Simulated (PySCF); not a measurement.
# HS (SMILES [SH]) at UMP2/6-31G(d) (spherical functions)

What is the vertical doublet–quartet gap of HS at UMP2/6-31G* (spherical functions)? 

The calculation is run with PySCF 2.14.0.

9 further runs of the same task are left out: 6 that didn't finish, 3 set aside as unsound or not needed.

**What is known from experiment.**

HS is a diatomic radical with a single S–H σ bond and an unpaired electron in a π orbital that is essentially a sulfur 3p lone-pair orbital. All values here are taken from reference works.

The ground-state bond length is 1.341 Å [9], in line with the usual equilibrium distance. The harmonic frequency of the same state is 2697.0 cm⁻¹ [9]; this is an older value, and later measurements run from about the same figure to some 15 cm⁻¹ above it. The bond dissociation energy D₀ is given as 3.53 eV [8], which is low against the usual value of about 3.6 eV. As a D₀, it is smaller than the well depth of a calculated potential curve by the zero-point energy, about 0.17 eV.

The bond is only weakly polar, with a dipole moment of 0.758 D [7].

Removing an electron from the π shell takes 10.4219 ± 0.0004 eV [4]. Adding one fills that shell and gives closed-shell HS⁻; the electron affinity is listed as 2.319 ± 0.01 eV [5] and as 2.314 eV [6], a difference that lies within the uncertainty of the first.

For the gas-phase enthalpy of formation, the values are 143.0 ± 0.8 kJ/mol at 298 K [3], 138.5 ± 8 kJ/mol at 298 K [2] and 145 ± 20 kJ/mol [1]. They span 6.5 kJ/mol and agree within their uncertainties, the first being much the most tightly bounded.

Sources

[1] a printed reference work, on thermochemical and electrochemical data tables
[2] a printed reference work, on heats of formation of free radicals
[3] a printed reference work, on enthalpies of formation of free radicals
[4] a printed reference work, on ionisation energies of gas-phase atoms and small molecules
[5] a printed reference work, on electron affinities from negative-ion charge transfer reactions
[6] a printed reference work, on electron affinities and ionization of atoms and molecules
[7] a printed reference work, on electric dipole moments of small molecules
[8] a printed reference work, on spectroscopic constants of diatomic molecules
[9] a printed reference work, on ab initio calculations of small molecule properties

The runs below aren't set against these values.

### Step 1. The structure to begin with

The species is HS (2 atoms), meant as a doublet with charge 0. As SMILES, `[SH]`. The coordinates come from a PBE0-D4/def2-TZVP relaxation.

Bond lengths: S1–H2 1.346 Å.

### Step 2. The energy at UMP2/6-31G(d) (spherical functions)

input.py reads:

```python
from pyscf import gto, mp

system = gto.M(
    atom='''
S      1.085761    -0.354909     0.558338
H     -1.085761     0.354909    -0.558338
''',
    spin=1,
    charge=0,
    unit='bohr',
    verbose=3,
    max_memory=40,
    basis='6-31g*',
)

hf = system.UHF()
hf.conv_tol = 1e-08
hf.direct_scf_tol = 1e-08
hf.max_cycle = 60
hf.kernel()

pt = mp.MP2(hf, frozen=5).run()
energy = pt.e_tot
print('E(%s) = %.9f' % ('MP2', energy))
```

Run with:

```bash
$ OMP_NUM_THREADS=1 python input.py
```

What it wrote:

```text
converged SCF energy = -398.062833779672  <S^2> = 0.75764784  2S+1 = 2.0076333
E(UMP2) = -398.159273548119  E_corr = -0.0964397684461967
E(SCS-UMP2) = -398.160873609206  E_corr = -0.0980398295336121
E(MP2) = -398.159273548
```

Run time: 1.5 s. Hardware: 1 thread of Arm Neoverse N1, shared host; peak memory 0.12 GiB.

### Step 3. The quartet

input.py reads:

```python
from pyscf import gto, mp

mol = gto.M(
    atom='''
S      1.085761    -0.354909     0.558338
H     -1.085761     0.354909    -0.558338
''',
    unit='bohr',
    spin=3,
    basis='6-31g*',
    verbose=3,
    max_memory=40,
)

calc0 = mol.UHF()
calc0.conv_tol = 1e-08
calc0.max_cycle = 60
calc0.direct_scf_tol = 1e-08
calc0.kernel()

pt = mp.MP2(calc0, frozen=5).run()
etot = pt.e_tot
print('E(%s) = %.9f' % ('MP2', etot))
```

Run with:

```bash
$ OMP_NUM_THREADS=1 python input.py
```

What it wrote:

```text
WARN: HOMO 0.132457575433591 >= LUMO -0.298873861733616

converged SCF energy = -397.862246382611  <S^2> = 3.7555162  2S+1 = 4.0027572
E(UMP2) = -397.942101197615  E_corr = -0.0798548150040091
E(SCS-UMP2) = -397.941458638009  E_corr = -0.0792122553980641
E(MP2) = -397.942101198
```

Wall time 1.6 s (1 thread of Arm Neoverse N1, shared host); peak memory 0.12 GiB.

### Step 4. What came out

Level: UMP2/6-31G* (spherical functions), 5 core orbitals frozen.

| quantity | value |
| --- | --- |
| doublet: total energy | -398.15927 Eh |
| doublet: dipole moment (Hartree–Fock density) | 1.07 D |
| doublet: HOMO energy (Hartree–Fock orbitals) (highest over α and β) | -10.24 eV |
| doublet: LUMO energy (Hartree–Fock orbitals) (lowest over α and β) | 0.18 eV |
| doublet: correlation energy (5 core orbitals frozen) | -96.4 mEh |
| doublet: ⟨S²⟩ of the reference determinant | 0.758 |
| quartet: total energy | -397.94210 Eh |
| quartet: dipole moment (Hartree–Fock density) | 0.62 D |
| quartet: HOMO energy (Hartree–Fock orbitals) (highest over α and β) | -4.22 eV |
| quartet: LUMO energy (Hartree–Fock orbitals) (lowest over α and β) | -0.19 eV |
| quartet: correlation energy (5 core orbitals frozen) | -79.9 mEh |
| quartet: ⟨S²⟩ of the reference determinant | 3.756 |
| vertical energy of the quartet above the doublet | 5.910 eV |

In words: At this shape the quartet lies 5.91 eV (136 kcal/mol) above the doublet.
